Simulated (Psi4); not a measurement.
**HS (SMILES [SH]): UCCSD(T)/STO-3G (sweep point 1)**

Aim: the vertical doublet–quartet gap of HS at UCCSD(T)/STO-3G (sweep point 1), from 2 runs. 

Program for the calculation: Psi4 1.11.

**Experimental background.**

HS is a diatomic radical with a single S–H σ bond and an unpaired electron in a π orbital that is essentially a sulfur 3p lone-pair orbital. All values here are taken from reference works.

The ground-state bond length is 1.341 Å [9], in line with the usual equilibrium distance. The harmonic frequency of the same state is 2697.0 cm⁻¹ [9]; this is an older value, and later measurements run from about the same figure to some 15 cm⁻¹ above it. The bond dissociation energy D₀ is given as 3.53 eV [8], which is low against the usual value of about 3.6 eV. As a D₀, it is smaller than the well depth of a calculated potential curve by the zero-point energy, about 0.17 eV.

The bond is only weakly polar, with a dipole moment of 0.758 D [7].

Removing an electron from the π shell takes 10.4219 ± 0.0004 eV [4]. Adding one fills that shell and gives closed-shell HS⁻; the electron affinity is listed as 2.319 ± 0.01 eV [5] and as 2.314 eV [6], a difference that lies within the uncertainty of the first.

For the gas-phase enthalpy of formation, the values are 143.0 ± 0.8 kJ/mol at 298 K [3], 138.5 ± 8 kJ/mol at 298 K [2] and 145 ± 20 kJ/mol [1]. They span 6.5 kJ/mol and agree within their uncertainties, the first being much the most tightly bounded.

Sources

[1] a printed reference work, on thermochemical and electrochemical data tables
[2] a printed reference work, on heats of formation of free radicals
[3] a printed reference work, on enthalpies of formation of free radicals
[4] a printed reference work, on ionisation energies of gas-phase atoms and small molecules
[5] a printed reference work, on electron affinities from negative-ion charge transfer reactions
[6] a printed reference work, on electron affinities and ionization of atoms and molecules
[7] a printed reference work, on electric dipole moments of small molecules
[8] a printed reference work, on spectroscopic constants of diatomic molecules
[9] a printed reference work, on ab initio calculations of small molecule properties

This is context; the session makes no direct comparison.

### 1 The system as given

The species is HS (2 atoms), meant as a doublet with charge 0. As SMILES, `[SH]`. Geometry: relaxed at GFN2-xTB.

Bond lengths: S1–H2 1.330 Å.

### 2 A single-point energy at UCCSD(T)/STO-3G (sweep point 1)

Input file input.inp:

```
memory 1600 MB

molecule {
  0 2
  S      1.07338334    -0.35086545     0.55197010
  H     -1.07338334     0.35086545    -0.55197010
  units bohr
  symmetry c1
}

set {
  reference uhf
  puream true
  scf_type pk
  num_frozen_docc 5
  maxiter 150
}

energy('ccsd(t)/STO-3G')
print_variables()
```

Command:

```
$ psi4 -i input.inp -o input.out -n 1
```

input.out:

```text
[...]
  Running in c1 symmetry.
[...]
  Nuclear repulsion =    6.364600572385179
[...]
  Multiplicity = 2
[...]
  Nalpha       = 9
  Nbeta        = 8
[...]
    Number of basis functions: 10
[...]
   @UHF iter   1:  -393.69500700873539   -6.43696e-01   1.16084e-02 DIIS/ADIIS
[...]
   @UHF iter   9:  -393.71024058690068   -1.13687e-13   1.80218e-10 DIIS
[...]
   @S^2 Observed:                7.526917932E-01
[...]
    Orbital Energies [Eh]
    ---------------------
    Alpha Occupied:
       1A    -90.703399     2A     -8.618748     3A     -6.268664
       4A     -6.246347     5A     -6.240917     6A     -0.881607
       7A     -0.437525     8A     -0.343930     9A     -0.278826
    Alpha Virtual:
      10A      0.506656
    Beta Occupied:
       1A    -90.693619     2A     -8.604630     3A     -6.238861
       4A     -6.235163     5A     -6.215713     6A     -0.780222
[...]
  @UHF Final Energy:  -393.71024058690068
   => Energetics <=
    Nuclear Repulsion Energy =              6.3646005723851786
    One-Electron Energy =                -560.7097107464026067
    Two-Electron Energy =                 160.6348695871167820
    Total Energy =                       -393.7102405869006816
  UHF NO Occupations:
  HONO-2 :    7  A 2.0000000
  HONO-1 :    8  A 1.9986532
[...]
 Multipole Moments:
 ------------------------------------------------------------------------------------
     Multipole            Electronic (a.u.)      Nuclear  (a.u.)        Total (a.u.)
 ------------------------------------------------------------------------------------
 L = 1.  Multiply by 2.5417464519 to convert [e a0] to [Debye]
 Dipole X            :          0.0000000           -0.0000000            0.0000000
 Dipole Y            :          0.0000000            0.0000000            0.0000000
 Dipole Z            :          0.9346186           -1.2079336           -0.2733150
 Magnitude           :                                                    0.2733150
[...]
      * MP2 total energy                      = -393.724169991530346
[...]
      * CCSD total energy                     = -393.731609011166938
[...]
      * CCSD(T) total energy                     = -393.731609012367471
[...]
```

Run time: 3.6 s. Hardware: 1 thread of Intel Xeon Platinum 8488C (Sapphire Rapids), shared host; peak memory 0.18 GiB.

### 3 The quartet at the same level

Input file hs.dat:

```
memory 1600 mb

molecule geom {
  0 4
  S      1.07338334    -0.35086545     0.55197010
  H     -1.07338334     0.35086545    -0.55197010
  units au
  symmetry c1
}

set globals {
  basis           STO-3G
  reference       uhf
  puream          true
  scf_type        pk
  num_frozen_docc 5
  maxiter         150
}

energy('ccsd(t)')
print_variables()
```

Command:

```
$ psi4 hs.dat hs.out -n 1
```

hs.out:

```text
[...]
  Running in c1 symmetry.
[...]
  Nuclear repulsion =    6.364600572385179
[...]
  Multiplicity = 4
[...]
  Nalpha       = 10
  Nbeta        = 7
[...]
    Number of basis functions: 10
[...]
   @UHF iter   1:  -393.40716887910537   -3.55857e-01   6.86467e-03 DIIS/ADIIS
[...]
   @UHF iter   6:  -393.41426195921093   -7.38964e-12   3.81675e-09 DIIS
[...]
   @S^2 Observed:                3.750000000E+00
[...]
    Orbital Energies [Eh]
    ---------------------
    Alpha Occupied:
       1A    -90.763486     2A     -8.681191     3A     -6.323354
       4A     -6.323354     5A     -6.308530     6A     -0.954102
       7A     -0.520138     8A     -0.403943     9A     -0.403943
      10A      0.057412
    Alpha Virtual:
    Beta Occupied:
       1A    -90.739114     2A     -8.645662     3A     -6.274031
       4A     -6.261954     5A     -6.261954     6A     -0.679624
       7A     -0.334483
[...]
  @UHF Final Energy:  -393.41426195921093
   => Energetics <=
    Nuclear Repulsion Energy =              6.3646005723851786
    One-Electron Energy =                -559.7362733377669883
    Two-Electron Energy =                 159.9574108061709410
    Total Energy =                       -393.4142619592108758
  UHF NO Occupations:
  HONO-2 :    8  A 1.0000000
  HONO-1 :    9  A 1.0000000
[...]
 Multipole Moments:
 ------------------------------------------------------------------------------------
     Multipole            Electronic (a.u.)      Nuclear  (a.u.)        Total (a.u.)
 ------------------------------------------------------------------------------------
 L = 1.  Multiply by 2.5417464519 to convert [e a0] to [Debye]
 Dipole X            :         -0.0000000           -0.0000000           -0.0000000
 Dipole Y            :         -0.0000000            0.0000000           -0.0000000
 Dipole Z            :          1.8503897           -1.2079336            0.6424561
 Magnitude           :                                                    0.6424561
[...]
      * MP2 total energy                      = -393.414261959210819
[...]
      * CCSD total energy                     = -393.414261959210819
[...]
      * CCSD(T) total energy                     = -393.414261959210819
[...]
```

It took 2.3 s on 1 thread of Intel Xeon Platinum 8488C (Sapphire Rapids), shared host; peak memory 0.18 GiB.

### 4 Results

At UCCSD(T)/STO-3G (sweep point 1), 5 core orbitals frozen:

| quantity | value |
| --- | --- |
| doublet: total energy | -393.73161 Eh |
| doublet: HOMO energy (Hartree–Fock orbitals) (highest over α and β) | -6.62 eV |
| doublet: LUMO energy (Hartree–Fock orbitals) (lowest over α and β) | 5.96 eV |
| doublet: correlation energy (5 core orbitals frozen) | -21.4 mEh |
| doublet: (T) correction | 0.00 mEh |
| doublet: ⟨S²⟩ of the reference determinant | 0.753 |
| doublet: T1 diagnostic | 0.005 |
| quartet: total energy | -393.41426 Eh |
| quartet: correlation energy (5 core orbitals frozen) | 0.0 mEh |
| quartet: ⟨S²⟩ of the reference determinant | 3.750 |
| quartet: T1 diagnostic | 0.000 |
| vertical energy of the quartet above the doublet | 8.635 eV |

**Reading.** At this shape the quartet lies 8.64 eV (833 kJ/mol) above the doublet. In a minimal basis such a difference can be off by several eV, whatever the method. The triples (doublet) make up 0.0 % of the correlation energy.
